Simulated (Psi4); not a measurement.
**One shape, several levels: SiH3Br (SiBrH3)**

Wanted: a comparison of 4 runs (TPSS/pcseg-1, B97-D3(BJ)/aug-cc-pVTZ-DK) of SiH3Br (SiBrH3). 

Program for the calculation: Psi4 1.11.

1 further run of the same task is left out (it didn't finish).

**What is known from experiment.**

All values here refer to gaseous SiH₃Br and are taken from reference compilations.

Microwave spectroscopy gives the Si–Br bond length. One compilation lists 2.210 Å [4]; another lists 2.209 Å [3], an old value that is labelled as an equilibrium length but is probably an effective one. An effective length includes zero-point motion and would normally exceed the minimum-energy distance by a few thousandths of an ångström, more than the difference between the two entries.

Four of the molecule's six fundamentals, all from vibrational spectroscopy, are given here. The two Si–H stretches nearly coincide, with the symmetric ν₁ (a₁) at 2200 cm⁻¹ and the degenerate ν₄ (e) at 2196 cm⁻¹ [2]. The symmetric SiH₃ deformation ν₂ (a₁) lies at 930 cm⁻¹, and the Si–Br stretch ν₃ (a₁) at 430 cm⁻¹ [2]. These are observed transitions, not harmonic frequencies. Anharmonicity matters most for the Si–H stretches, whose harmonic wavenumbers lie higher by roughly 80 cm⁻¹, far more than the separation of ν₁ and ν₄.

Gas-phase measurement of the electric dipole moment gives a total of 1.33 ± 0.03 D [1].

Photoelectron spectroscopy of the gas gives a Si 2p binding energy of 108.0 eV [5], quoted as one energy for the 2p level as a whole.

Sources

[1] a printed reference work, on gas-phase electric dipole moments of inorganic molecules
[2] a printed reference work, on vibrational frequencies of small polyatomic molecules
[3] a printed reference work, on microwave rotational spectra and molecular bond lengths
[4] a printed reference work, on gas-phase molecular structures of inorganic molecules
[5] a printed reference work, on core-level binding energies from photoelectron spectroscopy

This is context; the session makes no direct comparison.

## Step 1: The molecule

The species is SiH3Br (5 atoms), meant as a singlet with charge 0. SMILES: `[H][Si]([H])([H])Br`. The shape is that of a GFN2-xTB optimisation.

Bond lengths: Si1–Br2 2.210 Å, Si1–H3 1.454 Å, Si1–H4 1.454 Å, Si1–H5 1.453 Å. Angles: Br2–Si1–H3 105.6°, Br2–Si1–H4 105.6°, Br2–Si1–H5 105.7°, H3–Si1–H4 113.0°, H3–Si1–H5 113.0°, H4–Si1–H5 113.0°.

## Step 2: The energy at TPSS/pcseg-1 (run 1)

input.inp reads:

```
memory 1600 MB

molecule molecule1 {
  Si
  Br 1 r2
  H 1 r3 2 a3
  H 1 r4 3 a4 2 d4
  H 1 r5 4 a5 3 d5

  r2 = 2.210396
  r3 = 1.453598
  a3 = 105.55095
  r4 = 1.45351
  a4 = 113.03313
  d4 = 114.95651
  r5 = 1.453458
  a5 = 113.04727
  d5 = -130.02974
  units angstrom
  symmetry c1
  no_reorient
  no_com
}

set basis pcseg-1
set reference rks
set puream true
set e_convergence 1e-09
set d_convergence 1e-08
set scf_type pk
set dft_radial_points 99
set dft_spherical_points 590

E, wfn = energy('tpss', return_wfn=True)
```

Started as:

```bash
$ psi4 input.inp input.out -n 1
```

input.out:

```text
[...]
  Running in c1 symmetry.
[...]
  Nuclear repulsion =  152.061522797583905
[...]
  Multiplicity = 1
[...]
  Nalpha       = 26
  Nbeta        = 26
[...]
    Number of basis functions: 60
[...]
   @RKS iter   1: -2864.95652669073888   -1.34947e+00   1.00891e-02 DIIS/ADIIS
[...]
   @RKS iter  10: -2865.11188419070004    0.00000e+00   6.00544e-10 DIIS
[...]
    Orbital Energies [Eh]
    ---------------------
    Doubly Occupied:
       1A   -481.594501     2A    -65.700901     3A    -61.857875
       4A    -55.730038     5A    -55.727570     6A    -55.727569
       7A     -8.448315     8A     -6.317567     9A     -6.307771
      10A     -6.307768    11A     -5.151074    12A     -3.531498
      13A     -3.526454    14A     -3.526453    15A     -2.486288
      16A     -2.483580    17A     -2.483578    18A     -2.476186
      19A     -2.476186    20A     -0.721511    21A     -0.513417
      22A     -0.357497    23A     -0.357460    24A     -0.340467
      25A     -0.264048    26A     -0.264013
[...]
  @RKS Final Energy: -2865.11188419070004
   => Energetics <=
    Nuclear Repulsion Energy =            152.0615227975839048
    One-Electron Energy =               -4288.1924516308336024
    Two-Electron Energy =                1384.3274250640793070
    DFT Exchange-Correlation Energy =    -113.3083804215296340
    Empirical Dispersion Energy =           0.0000000000000000
    VV10 Nonlocal Energy =                  0.0000000000000000
    Total Energy =                      -2865.1118841907000387
[...]
 Multipole Moments:
 ------------------------------------------------------------------------------------
     Multipole            Electronic (a.u.)      Nuclear  (a.u.)        Total (a.u.)
 ------------------------------------------------------------------------------------
 L = 1.  Multiply by 2.5417464519 to convert [e a0] to [Debye]
 Dipole X            :          0.0009663           -0.0007254            0.0002409
 Dipole Y            :         -0.0018121            0.0013781           -0.0004340
 Dipole Z            :         10.2005662          -10.9110437           -0.7104775
 Magnitude           :                                                    0.7104777
[...]
```

It took 11 s on 1 thread of Intel Xeon 6975P-C (Granite Rapids), shared host; peak memory 1.2 GiB.

## Step 3: Energy and one-electron properties at B97-D3(BJ)/aug-cc-pVTZ-DK (DKH2, Coulomb fitting set) (run 2)

job.inp reads:

```
memory 1600 MB

molecule molecule1 {
  0 1
  Si
  Br 1 2.210396
  H 1 1.453598 2 105.55095
  H 1 1.45351 3 113.03313 2 114.95651
  H 1 1.453458 4 113.04727 3 -130.02974
}

set {
  basis aug-cc-pVTZ-DK
  reference rks
  df_basis_scf def2-universal-jfit
  print 2
  relativistic dkh
  dkh_order 2
}

e_tot, wfn = energy('b97-d3bj', return_wfn=True)
oeprop(wfn, 'NO_OCCUPATIONS', 'MULTIPOLE(3)')
```

Started as:

```bash
$ psi4 -i job.inp -o job.out -n 1
```

job.out:

```text
[...]
  Running in c1 symmetry.
[...]
  Nuclear repulsion =  152.061522797583905
[...]
  Multiplicity = 1
[...]
  Nalpha       = 26
  Nbeta        = 26
[...]
   @DF-RKS iter   1: -2898.86026919044070   -1.54260e+00   8.95411e-03 ADIIS/DIIS
[...]
   @DF-RKS iter   8: -2899.36607789972322   -1.97071e-07   7.61612e-07 DIIS
[...]
    Orbital Energies [Eh]
    ---------------------
    Doubly Occupied:
       1A   -488.829416     2A    -65.583174     3A    -63.790642
       4A    -56.303592     5A    -56.300696     6A    -56.300696
       7A     -8.754023     8A     -6.391979     9A     -6.384480
      10A     -6.384478    11A     -5.152210    12A     -3.545205
      13A     -3.540595    14A     -3.540594    15A     -2.482541
      16A     -2.480527    17A     -2.480526    18A     -2.474632
      19A     -2.474610    20A     -0.736913    21A     -0.504014
      22A     -0.345489    23A     -0.345453    24A     -0.331827
      25A     -0.259889    26A     -0.259856
[...]
  @DF-RKS Final Energy: -2899.36607789972322
   => Energetics <=
    Nuclear Repulsion Energy =            152.0615227975839048
    One-Electron Energy =               -4331.6886760576780944
    Two-Electron Energy =                1396.6815185330990516
    DFT Exchange-Correlation Energy =    -116.4120695914804031
    Empirical Dispersion Energy =          -0.0083735812477812
    VV10 Nonlocal Energy =                  0.0000000000000000
    Total Energy =                      -2899.3660778997232228
[...]
 Multipole Moments:
 ------------------------------------------------------------------------------------
     Multipole            Electronic (a.u.)      Nuclear  (a.u.)        Total (a.u.)
 ------------------------------------------------------------------------------------
 L = 1.  Multiply by 2.5417464519 to convert [e a0] to [Debye]
 Dipole X            :          0.0009377           -0.0007254            0.0002123
 Dipole Y            :         -0.0017597            0.0013781           -0.0003816
 Dipole Z            :         10.3087263          -10.9110437           -0.6023174
 Magnitude           :                                                    0.6023176
 L = 2.  Multiply by 1.3450342976 to convert [e a0^2] to [Debye ang]
 Quadrupole XX       :        -35.3568686           10.4978027          -24.8590659
 Quadrupole XY       :          0.0005594           -0.0007625           -0.0002031
[...]
```

It took 11 s on 1 thread of Intel Xeon 6975P-C (Granite Rapids), shared host; peak memory 1.2 GiB.

## Step 4: Energy and one-electron properties at B97-D3(BJ)/aug-cc-pVTZ-DK (DKH2, density fitting) (run 3)

brh3si.in reads:

```
memory 1600 mb

molecule m {
  0 1
  Si
  Br 1 r2
  H 1 r3 2 a3
  H 1 r4 3 a4 2 d4
  H 1 r5 4 a5 3 d5

  r2 = 2.210396
  r3 = 1.453598
  a3 = 105.55095
  r4 = 1.45351
  a4 = 113.03313
  d4 = 114.95651
  r5 = 1.453458
  a5 = 113.04727
  d5 = -130.02974
  units angstrom
}

set globals {
  basis        aug-cc-pVTZ-DK
  reference    rks
  relativistic dkh
  dkh_order    2
}

result, w = energy('b97-d3bj', return_wfn=True)
oeprop(w, 'NO_OCCUPATIONS', 'MULTIPOLE(3)', title='B97-D3BJ')
```

Started as:

```bash
$ psi4 brh3si.in brh3si.out -n 1
```

brh3si.out:

```text
[...]
  Running in c1 symmetry.
[...]
  Nuclear repulsion =  152.061522797583905
[...]
  Multiplicity = 1
[...]
  Nalpha       = 26
  Nbeta        = 26
[...]
    Number of basis functions: 178
[...]
   @DF-RKS iter   1: -2898.82914493299268   -1.53977e+00   8.97500e-03 DIIS/ADIIS
[...]
   @DF-RKS iter   8: -2899.33723021934384   -2.03165e-07   7.69297e-07 DIIS
[...]
    Orbital Energies [Eh]
    ---------------------
    Doubly Occupied:
       1A   -488.688052     2A    -65.584213     3A    -63.775342
       4A    -56.337011     5A    -56.334528     6A    -56.334527
       7A     -8.753884     8A     -6.397320     9A     -6.389551
      10A     -6.389549    11A     -5.151976    12A     -3.545296
      13A     -3.540751    14A     -3.540750    15A     -2.480587
      16A     -2.478391    17A     -2.478389    18A     -2.472570
      19A     -2.472548    20A     -0.736632    21A     -0.504013
      22A     -0.345528    23A     -0.345492    24A     -0.331772
      25A     -0.259909    26A     -0.259877
[...]
  @DF-RKS Final Energy: -2899.33723021934384
   => Energetics <=
    Nuclear Repulsion Energy =            152.0615227975839048
    One-Electron Energy =               -4331.7288383583754694
    Two-Electron Energy =                1396.7525719295499584
    DFT Exchange-Correlation Energy =    -116.4141130068547625
    Empirical Dispersion Energy =          -0.0083735812477812
    VV10 Nonlocal Energy =                  0.0000000000000000
    Total Energy =                      -2899.3372302193438372
[...]
 Multipole Moments:
 ------------------------------------------------------------------------------------
     Multipole            Electronic (a.u.)      Nuclear  (a.u.)        Total (a.u.)
 ------------------------------------------------------------------------------------
 L = 1.  Multiply by 2.5417464519 to convert [e a0] to [Debye]
 Dipole X            :          0.0009378           -0.0007254            0.0002124
 Dipole Y            :         -0.0017598            0.0013781           -0.0003817
 Dipole Z            :         10.3074430          -10.9110437           -0.6036007
 Magnitude           :                                                    0.6036009
 L = 2.  Multiply by 1.3450342976 to convert [e a0^2] to [Debye ang]
 Quadrupole XX       :        -35.3509875           10.4978027          -24.8531848
 Quadrupole XY       :          0.0005589           -0.0007625           -0.0002036
[...]
```

Wall time 13 s (1 thread of Intel Xeon 6975P-C (Granite Rapids), shared host); peak memory 1.2 GiB.

## Step 5: Energy and one-electron properties at B97-D3(BJ)/aug-cc-pVTZ-DK (density fitting) (run 4)

calc.in reads:

```
memory 1600 mb

molecule {
  0 1
  Si    -0.001670     0.001880    -0.207420
  Br     0.013160    -0.019750     2.002820
  H      1.396060     0.010900    -0.606440
  H     -0.707900     1.215780    -0.582090
  H     -0.699650    -1.208820    -0.606880
}

set globals {
  basis aug-cc-pVTZ-DK
  reference rks
}

e_tot, wfn = energy("b97-d3bj", return_wfn=True)
oeprop(wfn, "NO_OCCUPATIONS", "MULTIPOLE(3)")
print_variables()
```

Started as:

```bash
$ psi4 -n 1 calc.in calc.out
```

calc.out:

```text
[...]
  Running in c1 symmetry.
[...]
  Nuclear repulsion =  152.061548320894701
[...]
  Multiplicity = 1
[...]
  Nalpha       = 26
  Nbeta        = 26
[...]
    Number of basis functions: 178
[...]
   @DF-RKS iter   1: -2844.87465752512298   -1.43015e+00   7.84095e-03 ADIIS/DIIS
[...]
   @DF-RKS iter   8: -2845.25729071780825   -1.06927e-07   5.87836e-07 DIIS
[...]
    Orbital Energies [Eh]
    ---------------------
    Doubly Occupied:
       1A   -470.429515     2A    -65.316018     3A    -60.555108
       4A    -55.650813     5A    -55.647575     6A    -55.647574
       7A     -8.265550     8A     -6.333173     9A     -6.325635
      10A     -6.325633    11A     -5.120901    12A     -3.544250
      13A     -3.539608    14A     -3.539608    15A     -2.566435
      16A     -2.564364    17A     -2.564362    18A     -2.558801
      19A     -2.558779    20A     -0.699912    21A     -0.500459
      22A     -0.346687    23A     -0.346651    24A     -0.333123
      25A     -0.262315    26A     -0.262281
[...]
  @DF-RKS Final Energy: -2845.25729071780825
   => Energetics <=
    Nuclear Repulsion Energy =            152.0615483208947012
    One-Electron Energy =               -4272.1227258516591974
    Two-Electron Energy =                1390.7730441093731315
    DFT Exchange-Correlation Energy =    -115.9607837143056486
    Empirical Dispersion Energy =          -0.0083735821113306
    VV10 Nonlocal Energy =                  0.0000000000000000
    Total Energy =                      -2845.2572907178082460
[...]
 Multipole Moments:
 ------------------------------------------------------------------------------------
     Multipole            Electronic (a.u.)      Nuclear  (a.u.)        Total (a.u.)
 ------------------------------------------------------------------------------------
 L = 1.  Multiply by 2.5417464519 to convert [e a0] to [Debye]
 Dipole X            :          0.0672069           -0.0718286           -0.0046217
 Dipole Y            :         -0.1015465            0.1075018            0.0059553
 Dipole Z            :         10.2794865          -10.9102759           -0.6307893
 Magnitude           :                                                    0.6308344
 L = 2.  Multiply by 1.3450342976 to convert [e a0^2] to [Debye ang]
 Quadrupole XX       :        -35.5328756           10.5069972          -25.0258784
 Quadrupole XY       :          0.0127724           -0.0127396            0.0000328
[...]
```

It took 11 s on 1 thread of Intel Xeon 6975P-C (Granite Rapids), shared host; peak memory 1.2 GiB.

## Step 6: The series

```csv
run,level,task,integrals,energy (Eh),dipole moment (D),HOMO energy (eV),LUMO energy (eV),wall time
1,TPSS/pcseg-1,energy,pk,-2865.111884,1.81,-7.18,-0.96,11 s
2,"B97-D3(BJ)/aug-cc-pVTZ-DK (DKH2, Coulomb fitting set)",properties,df,-2899.366078,1.53,-7.07,-1.27,11 s
3,"B97-D3(BJ)/aug-cc-pVTZ-DK (DKH2, density fitting)",properties,df,-2899.337230,1.53,-7.07,-1.27,13 s
4,B97-D3(BJ)/aug-cc-pVTZ-DK (density fitting),properties,df,-2845.257291,1.60,-7.14,-1.22,11 s
```

## Step 7: Summary of results

| quantity | value |
| --- | --- |
| run 4: total energy | -2845.25729 Eh |
| run 4: dipole moment | 1.60 D |
| run 4: HOMO energy | -7.14 eV |
| run 4: LUMO energy | -1.22 eV |
| run 4: HOMO–LUMO gap | 5.92 eV |
| run 4: dispersion energy | -21.98 kJ/mol |

What this shows: The dipole moment (its size) runs from 1.53 D (B97-D3(BJ)/aug-cc-pVTZ-DK) to 1.81 D (TPSS/pcseg-1). The two ends differ in method and basis and Hamiltonian. The HOMO–LUMO gap runs from 5.80 eV (B97-D3(BJ)/aug-cc-pVTZ-DK) to 6.23 eV (TPSS/pcseg-1). Totals of different functionals can't be ranked against each other. Some runs of one species differ in core potentials or relativity; totals across that change don't compare. In run 4 relativity is left out where basis or elements ask for it. All runs together took 46 s, the longest 13 s.
